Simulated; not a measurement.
# doublet BrF+ at 6 levels

Wanted: a comparison of 6 runs (U-r2SCAN0/STO-3G, U-wB97M-V/STO-3G, U-wB97X/STO-3G, UB3LYP/STO-3G, UHSE06/STO-3G, UCCSD/STO-3G) of doublet BrF+. 

The calculation is run with an electronic-structure code.

50 further runs of the same task are left out: 8 that didn't finish, 42 set aside as unsound or not needed.

**Experimental background.**

All values here are compiled ones for gaseous BrF, better suited to checking a calculation broadly than to fine tests.

The bond length is given as 1.76 Å, mainly from molecular spectroscopy [4], and as 1.7556 Å [5]. The second is an older value, slightly below the usual equilibrium length of 1.76 Å, so its last two digits should carry little weight.

The bond dissociation energy is 59.4 kcal/mol at 298 K [9]. The same figure recurs elsewhere [10][11] and counts once; it is old, and some later compilations give more. A static calculation without spin-orbit coupling should come out roughly 4 kcal/mol higher, mostly because of the splitting in atomic bromine. Zero-point energy, about 1 kcal/mol, is nearly cancelled by the thermal correction to 298 K.

The formation enthalpy is −58.6 kJ/mol at 298.15 K [1], −12.1 ± 0.4 kcal/mol (about −51 kJ/mol) at 0 K [3], and −93.8 kJ/mol in another compilation [2]. The first two agree once the heat content of the elements, chiefly condensed bromine, is allowed for. Combined with the enthalpies of the gaseous atoms, −58.6 kJ/mol also reproduces the dissociation energy above, whereas −93.8 kJ/mol would require a bond stronger by some 35 kJ/mol and is doubtful.

The dipole moment is listed as 1.42 D [6] and 1.29 D [7]. The lower figure is an old microwave value, and later measurements support the higher.

The ⁷⁹Br quadrupole coupling is 1089.0 MHz in magnitude [8], an old value that tests the size of the computed field gradient but not its sign.

Sources

[1] a printed reference work, on standard electrode potentials and thermochemical data tables
[2] a printed reference work, on standard thermodynamic properties of inorganic substances
[3] a printed reference work, on enthalpies of formation of small gas molecules
[4] a printed reference work, on bond energies and bond lengths of simple molecules
[5] a printed reference work, on bond force constants and lengths of diatomic molecules
[6] a printed reference work, on molecular shape, bond polarity and dipole moments
[7] a printed reference work, on preparation and properties of halogen fluorides
[8] a printed reference work, on nuclear quadrupole coupling in diatomic halides
[9] a printed reference work, on bond dissociation energies of gaseous molecules
[10] a printed reference work, on lone pairs, electronegativity and diatomic bond energies
[11] a printed reference work, on thermodynamic properties of gaseous interhalogen compounds

This is context; the session makes no direct comparison.

## Step 1: The molecule

BrF+ has 2 atoms, charge +1, and is taken as a doublet. As SMILES of the parent species, `FBr`. The shape is that of a GFN2-xTB optimisation. That shape belongs to the parent species and isn't relaxed for this state.

Bond lengths: F1–Br2 1.800 Å.

## Step 2: The energy at U-r2SCAN0/STO-3G (run 1)

Input file input.yaml:

```yaml
crystal:
  periodic: [false, false, false]
  atoms:
    - {symbol: F, position_ang: [0.000000, 0.000000, 0.000000]}
    - {symbol: Br, position_ang: [0.000000, 0.000000, 1.799940]}
basis:
  gaussian: {orbitals: STO-3G}
total_charge: 1
magnetization: {spin_polarized: true, initial_magnetization: 1}
hamiltonian: {xc: {name: r2SCAN0}}
accuracy: high
```

Launch:

```sh
$ dft run input.yaml --threads 1 --pin off --max-ram 2610MiB --events-out events.jsonl --progress --plain --runs-dir runs
```

Output:

```text
Warning: RAYON_NUM_THREADS=1 ignored (pool sized by the plan → 1); use --threads N
Functional definition: r2SCAN0
  name "r2SCAN0"
  parameter a = 0.25
  parameter k0 = 0.174
  parameter k1 = 0.065
  parameter a1 = 4.9479
  exchange = (1 - a)*r2scan_x(k0 = k0, k1 = k1, a1 = a1) + a*exact_x
  correlation = r2scan_c
292 factors; integrals over basis functions are off by at most 2.4e-8 eV
mean field evaluation 1: about -71944.9670 eV, gradient 2.1e1 eV
mean field evaluation 2: about -71928.9349 eV, gradient 4.0e1 eV
mean field evaluation 4: about -71949.9830 eV, gradient 2.2e0 eV
mean field evaluation 8: about -71950.0186 eV, gradient 1.8e-2 eV
mean field evaluation 16: about -71950.0186 eV, gradient 3.5e-5 eV
mean field -71950.01863133 eV, -2644.1144152272 hartree, gradient 9.9e-8 eV, S^2 0.750215; 0 other end points of the search recorded, 0 dependent functions left out
reference -71950.01863152 eV, -2644.1144152342 hartree; 22, 21 occupied and 1, 2 virtual orbitals, 292 factors
Total energy: -71950.01863152 eV, -2644.1144152342 hartree
```

Run time: 4.5 s. Hardware: 1 thread of Arm Neoverse V1, shared host; peak memory 0.18 GiB.

## Step 3: The energy at U-wB97M-V/STO-3G (run 2)

Input file job.yaml:

```yaml
crystal:
  periodic: [false, false, false]
  atoms:
    - symbol: F
      position_ang: [0.000000, 0.000000, 0.000000]
    - symbol: Br
      position_ang: [0.000000, 0.000000, 1.799940]
basis:
  gaussian: {orbitals: STO-3G}
total_charge: 1
magnetization: {spin_polarized: true, initial_magnetization: 1}
hamiltonian: {xc: {name: wB97M-V}}
accuracy: high
```

Launch:

```sh
$ dft run job.yaml --threads 1 --pin off --max-ram 2610MiB --events-out events.jsonl --progress --plain --runs-dir runs
```

Output, cut to the lines that bear on the results:

```text
Warning: RAYON_NUM_THREADS=1 ignored (pool sized by the plan → 1); use --threads N
Functional definition: wB97M-V
  name "wB97M-V"
[...]
  gx(w, u) = 1 - cx + cx01*u + cx10*w
  gss(w, u) = css00 + css04*u^4 + css10*w + css20*w^2 + css43*w^4*u^3
  gos(w, u) = cos00 + cos10*w + (cos20 + cos21*u)*w^2 + (cos60 + cos61*u)*w^6
[...]
      + integral(e_c_pw_mod_opposite_spin*gos(b97_w_opposite, b97_u_opposite)) + vv10(b, c)
292 factors; integrals over basis functions are off by at most 2.4e-8 eV
86 factors; integrals over basis functions are off by at most 1.1e-9 eV
[...]
mean field -71949.59925680 eV, -2644.0990034976 hartree, gradient 2.7e-8 eV, S^2 0.750067; 0 other end points of the search recorded, 0 dependent functions left out
reference -71949.59925788 eV, -2644.0990035371 hartree; 22, 21 occupied and 1, 2 virtual orbitals, 292 factors
Total energy: -71949.59925788 eV, -2644.0990035371 hartree
```

Wall time 16 s (1 thread of Arm Neoverse V1, shared host); peak memory 0.37 GiB.

Runs 3 to 5 aren't shown in full; the table further down has their settings and results.

## Step 4: A single-point energy at UCCSD/STO-3G (run 6)

Input file run.yaml:

```yaml
crystal:
  periodic: [false, false, false]
  atoms:
    - {symbol: F, position_ang: [0.000000, 0.000000, 0.000000]}
    - {symbol: Br, position_ang: [0.000000, 0.000000, 1.799940]}
basis:
  gaussian: {orbitals: STO-3G}
total_charge: 1
magnetization: {spin_polarized: true, initial_magnetization: 1}
correlation: {method: ccsd, frozen_orbitals: {Br: 9, F: 1}}
accuracy: high
scf: {omitted_lower_state_checks: [cluster_reference, increment]}
```

Launch:

```sh
$ dft run run.yaml --threads 1 --pin off --max-ram 2610MiB --events-out events.jsonl --progress --plain --runs-dir runs
```

Output:

```text
Warning: RAYON_NUM_THREADS=1 ignored (pool sized by the plan → 1); use --threads N
[... 16 lines left out ...]
10 core orbitals not correlated: weight in the atoms' cores, before any rotation towards them, 1.000 or more for the frozen orbitals, at most 0.000 for the correlated occupied ones
[... 33 lines left out ...]
Total energy: -71902.87711944 eV, -2642.3819966189 hartree
Checks for a lower state left out: cluster_reference, increment
```

It took 0.81 s on 1 thread of Arm Neoverse V1, shared host.

## Step 5: The series

```tsv
run	level	frozen core orbitals	energy (Eh)	⟨S²⟩	wall time
1	U-r2SCAN0/STO-3G	–	-2644.114415	0.750	4.5 s
2	U-wB97M-V/STO-3G	–	-2644.099004	0.750	16 s
3	U-wB97X/STO-3G	–	-2644.049544	0.750	6.9 s
4	UB3LYP/STO-3G	–	-2643.975285	0.750	1.4 s
5	UHSE06/STO-3G	–	-2643.692014	0.750	2.5 s
6	UCCSD/STO-3G	10	-2642.381997	0.955	0.81 s
```

## Step 6: Outcome

```
                                           quantity           value
                                run 6: total energy  -2642.38200 Eh
run 6: correlation energy (10 core orbitals frozen)       -67.9 mEh
           run 6: ⟨S²⟩ of the reference determinant           0.955
                               run 6: T1 diagnostic           0.061
```

What this shows: Totals of different functionals can't be ranked against each other. In runs 1, 2, 3, 4, 5, 6 the basis is minimal, so the values are rough. Spin contamination of the reference: run 6 ⟨S²⟩ = 0.95. All runs together took 32 s, the longest 16 s.
